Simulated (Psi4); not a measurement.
# SbH3 (stibine): CCSD(T)/def2-TZVPP (core potential, sweep point 4)

Aim: the vertical ionisation energy of SbH3 (stibine) at CCSD(T)/def2-TZVPP (core potential, sweep point 4), from 2 runs. 

The calculation is run with Psi4 1.11.

**Experimental background.**

The values are for the gas and come from reference works. The best established concern the shape of the molecule, a threefold-symmetric pyramid with bond angles close to 90°. Microwave spectroscopy gives an Sb–H bond length of 1.704 Å and an H–Sb–H angle of 91.6° [6]. Other compiled bond lengths are 1.7073 ± 0.0025 Å [5] and, as an effective ground-state (r₀) length, 1.71 Å [4]. Other compiled angles are 91.5° [9] and 91.7° [8]. Among these values the lengths span 0.006 Å and the angles 0.2°. The compiled rotational constant is 2.94 cm⁻¹ [4]. It fits this geometry if it refers to rotation about an axis perpendicular to the threefold axis; the constant about the threefold axis itself would be near 2.8 cm⁻¹.

The four fundamentals are equally well placed. Infrared/Raman spectroscopy of the gas puts the symmetric Sb–H stretch ν₁ at 1891 cm⁻¹ and the degenerate stretch ν₃ at 1894 cm⁻¹, so the two nearly coincide [12]. The same source gives 782 cm⁻¹ for the symmetric deformation ν₂ and 831 cm⁻¹ for the degenerate deformation ν₄ [12]. The compiled values 781.5 and 830.9 cm⁻¹ [10] are the same to within rounding. In SbD₃, ν₄ falls to 593 cm⁻¹ [11], lower by a factor of about 1.4, as expected for a motion carried almost wholly by the light atoms.

The first ionisation energy is 9.54 ± 0.03 eV [7], and the ultraviolet absorption has a maximum at 197 nm [13], or about 6.3 eV. The bond dissociation energy for H₂Sb–H is given as 288.3 kJ/mol [13]; the source heads it as a well depth, but it appears to be a dissociation enthalpy near 298 K. Against a static calculation, anharmonicity places the observed stretching fundamentals some 70 cm⁻¹ below the harmonic wavenumbers, and zero-point energy places the H₂Sb–H dissociation energy at 0 K roughly 20 kJ/mol below the well depth; the enthalpy at 298 K lies roughly 6 kJ/mol above the 0 K value.

The electric dipole moment is small. A compiled value of 0.116 D goes back to work of 1951 [15], and the 0.12 D given elsewhere [14] agrees with it to two figures.

The nuclear quadrupole coupling constants e²Qq are also old, from work of 1955. For SbH₃ they are 458.7 ± 0.8 MHz for ¹²¹Sb and 586.0 ± 0.8 MHz for ¹²³Sb [15]. For SbD₃ they are 465.4 ± 0.8 and 592.8 ± 0.8 MHz [15]. Deuteration thus raises the constant by nearly 7 MHz for either nucleus, well beyond the quoted uncertainties. In both species the ¹²³Sb constant is larger by rather more than a quarter, in keeping with the larger quadrupole moment of that nucleus.

The least settled quantity here is the enthalpy of formation of the gas from the elements. The compiled values of 34.681 kcal/mol at 298.15 K [1] and 145.11 kJ/mol [3] are the same figure in different units. Another compiled value at 298.15 K is 34 kcal/mol [2], lower by about 0.7 kcal/mol, which is more than rounding explains.

Sources

[1] a printed reference work, on standard thermochemical properties of inorganic compounds
[2] a printed reference work, on standard thermodynamic data of elements and inorganic compounds
[3] a printed reference work, on standard thermodynamic data of inorganic and small organic substances
[4] a printed reference work, on rotational constants and geometries of four-atomic molecules
[5] a printed reference work, on bonding and structure of organoarsenic and organoantimony compounds
[6] a printed reference work, on gas-phase molecular structures of inorganic molecules
[7] a printed reference work, on ionisation energies of gas-phase atoms and small molecules
[8] a printed reference work, on bond lengths and angles of gas-phase molecules
[9] a printed reference work, on XH stretching frequencies of simple hydrides
[10] a printed reference work, on vibrational frequencies and rotational constants of small molecules
[11] a printed reference work, on vibrational frequencies of pyramidal XH3 molecules
[12] a printed reference work, on spectroscopy and analysis of organoarsenic and related compounds
[13] a printed reference work, on structure and properties of AH3 type molecules
[14] a printed reference work, on dielectric and dipole properties of inorganic substances
[15] a printed reference work, on properties of arsenic, antimony and bismuth trihydrides

This is context; the session makes no direct comparison.

## Step 1: Starting point

SbH3: 4 atoms, total charge 0, spin state singlet. As SMILES, `[SbH3]`. The shape is that of a PBE0-D4/def2-TZVP optimisation.

Bond lengths: Sb1–H2 1.707 Å, Sb1–H3 1.707 Å, Sb1–H4 1.707 Å. Angles: H2–Sb1–H3 91.4°, H2–Sb1–H4 91.4°, H3–Sb1–H4 91.4°.

## Step 2: A single-point energy at CCSD(T)/def2-TZVPP (core potential, sweep point 4)

Input file h3sb.inp:

```
memory 1600 MB

molecule {
  Sb     0.86228203    -0.58543715    -0.87777778
  H      1.59473988     0.13643823     2.18055498
  H     -1.96361442    -1.86024640     0.01681856
  H     -0.49321852     2.30905635    -1.31959575
  units au
  symmetry c1
}

set puream true
set scf_type pk
set num_frozen_docc 4

result, w = energy("ccsd(t)/def2-TZVPP", return_wfn=True)
```

Started as:

```sh
$ psi4 -n 1 h3sb.inp h3sb.out
```

h3sb.out:

```text
[...]
    !!!  WARNING: ECP capability is in beta. Please check occupations closely.  !!!
[...]
  Running in c1 symmetry.
[...]
  Nuclear repulsion =   22.034308898789828
[...]
  Multiplicity = 1
[...]
  Nalpha       = 13
  Nbeta        = 13
[...]
    Number of basis functions: 92
[...]
   @RHF iter   1:  -240.87713317049810   -1.98220e+00   5.30991e-03 DIIS/ADIIS
[...]
   @RHF iter  11:  -240.98045970610974   -1.98952e-12   1.76594e-09 DIIS
[...]
    Orbital Energies [Eh]
    ---------------------
    Doubly Occupied:
       1A     -6.519844     2A     -4.590061     3A     -4.590061
       4A     -4.585009     5A     -1.622156     6A     -1.622156
       7A     -1.616010     8A     -1.616010     9A     -1.612083
      10A     -0.749817    11A     -0.462185    12A     -0.462175
      13A     -0.360292
[...]
  @RHF Final Energy:  -240.98045970610974
   => Energetics <=
    Nuclear Repulsion Energy =             22.0343088987898277
    One-Electron Energy =                -465.2138192040929425
    Two-Electron Energy =                 202.1990505991933560
    Total Energy =                       -240.9804597061097411
[...]
 Multipole Moments:
 ------------------------------------------------------------------------------------
     Multipole            Electronic (a.u.)      Nuclear  (a.u.)        Total (a.u.)
 ------------------------------------------------------------------------------------
 L = 1.  Multiply by 2.5417464519 to convert [e a0] to [Debye]
 Dipole X            :          2.8108094           -2.7196881            0.0911214
 Dipole Y            :         -1.9082865            1.8464552           -0.0618313
 Dipole Z            :         -2.8614967            2.7687143           -0.0927824
 Magnitude           :                                                    0.1439958
[...]
      * MP2 total energy                      = -241.348783040776084
[...]
      * CCSD total energy                     = -241.359294297909997
[...]
      * CCSD(T) total energy                  = -241.368974751973639
[...]
```

It took 23 s on 1 thread of AMD EPYC 9R45 (Zen 5), shared host; peak memory 0.78 GiB.

## Step 3: The doublet cation at the same level

Input file h3sb.inp:

```
memory 1.6 GB

molecule molecule1 {
  1 2
  Sb     0.86228203    -0.58543715    -0.87777778
  H      1.59473988     0.13643823     2.18055498
  H     -1.96361442    -1.86024640     0.01681856
  H     -0.49321852     2.30905635    -1.31959575
  units au
  symmetry c1
}

set reference uhf
set puream true
set scf_type pk
set num_frozen_docc 4
set maxiter 150

energy_value, wavefunction = energy("ccsd(t)/def2-TZVPP", return_wfn=True)
print_variables()
```

Started as:

```sh
$ psi4 -n 1 h3sb.inp h3sb.out
```

h3sb.out:

```text
[...]
    !!!  WARNING: ECP capability is in beta. Please check occupations closely.  !!!
[...]
  Running in c1 symmetry.
[...]
  Nuclear repulsion =   22.034308898789828
[...]
  Multiplicity = 2
[...]
  Nalpha       = 13
  Nbeta        = 12
[...]
    Number of basis functions: 92
[...]
   @UHF iter   1:  -240.60062337203146   -1.70569e+00   4.16363e-03 DIIS/ADIIS
[...]
   @UHF iter  15:  -240.65041351537528   -6.53699e-12   4.60700e-09 DIIS
[...]
   @S^2 Observed:                7.574613461E-01
[...]
    Orbital Energies [Eh]
    ---------------------
    Alpha Occupied:
       1A     -6.823521     2A     -4.896539     3A     -4.889072
       4A     -4.889071     5A     -1.923791     6A     -1.923791
       7A     -1.921789     8A     -1.916353     9A     -1.916353
      10A     -1.038431    11A     -0.724039    12A     -0.724028
      13A     -0.682852
    Alpha Virtual:
      14A     -0.140597    15A     -0.140591    16A     -0.071709
      17A     -0.000292    18A      0.008960    19A      0.008961
      20A      0.047101    21A      0.060923    22A      0.060923
      23A      0.188894    24A      0.188894    25A      0.209561
[...]
  @UHF Final Energy:  -240.65041351537528
   => Energetics <=
    Nuclear Repulsion Energy =             22.0343088987898277
    One-Electron Energy =                -457.6667646237601730
    Two-Electron Energy =                 194.9820422095950505
    Total Energy =                       -240.6504135153752770
  UHF NO Occupations:
  HONO-2 :   11  A 1.9992765
  HONO-1 :   12  A 1.9979222
[...]
 Multipole Moments:
 ------------------------------------------------------------------------------------
     Multipole            Electronic (a.u.)      Nuclear  (a.u.)        Total (a.u.)
 ------------------------------------------------------------------------------------
 L = 1.  Multiply by 2.5417464519 to convert [e a0] to [Debye]
 Dipole X            :          2.7791095           -2.7196881            0.0594214
 Dipole Y            :         -1.8867881            1.8464552           -0.0403328
 Dipole Z            :         -2.8292179            2.7687143           -0.0605036
 Magnitude           :                                                    0.0939060
[...]
      * MP2 total energy                      = -240.983426660859635
[...]
      * CCSD total energy                     = -240.996766622431210
[...]
      * CCSD(T) total energy                     = -241.005117770294930
[...]
```

Wall time 69 s (1 thread of AMD EPYC 9R45 (Zen 5), shared host); peak memory 0.84 GiB.

## Step 4: Outcome

Level: CCSD(T)/def2-TZVPP (core potential, sweep point 4), 4 core orbitals frozen.

| quantity | value |
| --- | --- |
| singlet SbH3: total energy | -241.36897 Eh |
| singlet SbH3: HOMO energy (Hartree–Fock orbitals) | -9.80 eV |
| singlet SbH3: LUMO energy (Hartree–Fock orbitals) | 2.53 eV |
| singlet SbH3: HOMO–LUMO gap (Hartree–Fock orbitals) | 12.33 eV |
| singlet SbH3: correlation energy (4 core orbitals frozen) | -388.5 mEh |
| singlet SbH3: (T) correction | -9.68 mEh |
| singlet SbH3: T1 diagnostic | 0.014 |
| doublet cation: total energy | -241.00512 Eh |
| doublet cation: HOMO energy (Hartree–Fock orbitals) (highest over α and β) | -18.58 eV |
| doublet cation: LUMO energy (Hartree–Fock orbitals) (lowest over α and β) | -8.24 eV |
| doublet cation: correlation energy (4 core orbitals frozen) | -354.7 mEh |
| doublet cation: (T) correction | -8.35 mEh |
| doublet cation: ⟨S²⟩ of the reference determinant | 0.757 |
| doublet cation: T1 diagnostic | 0.021 |
| vertical ionisation energy (to the doublet cation) | 9.901 eV |

Removing an electron at fixed nuclei costs 9.90 eV (955 kJ/mol). The triples (singlet SbH3) make up 2.5 % of the correlation energy. The triples (doublet cation) make up 2.4 % of the correlation energy.
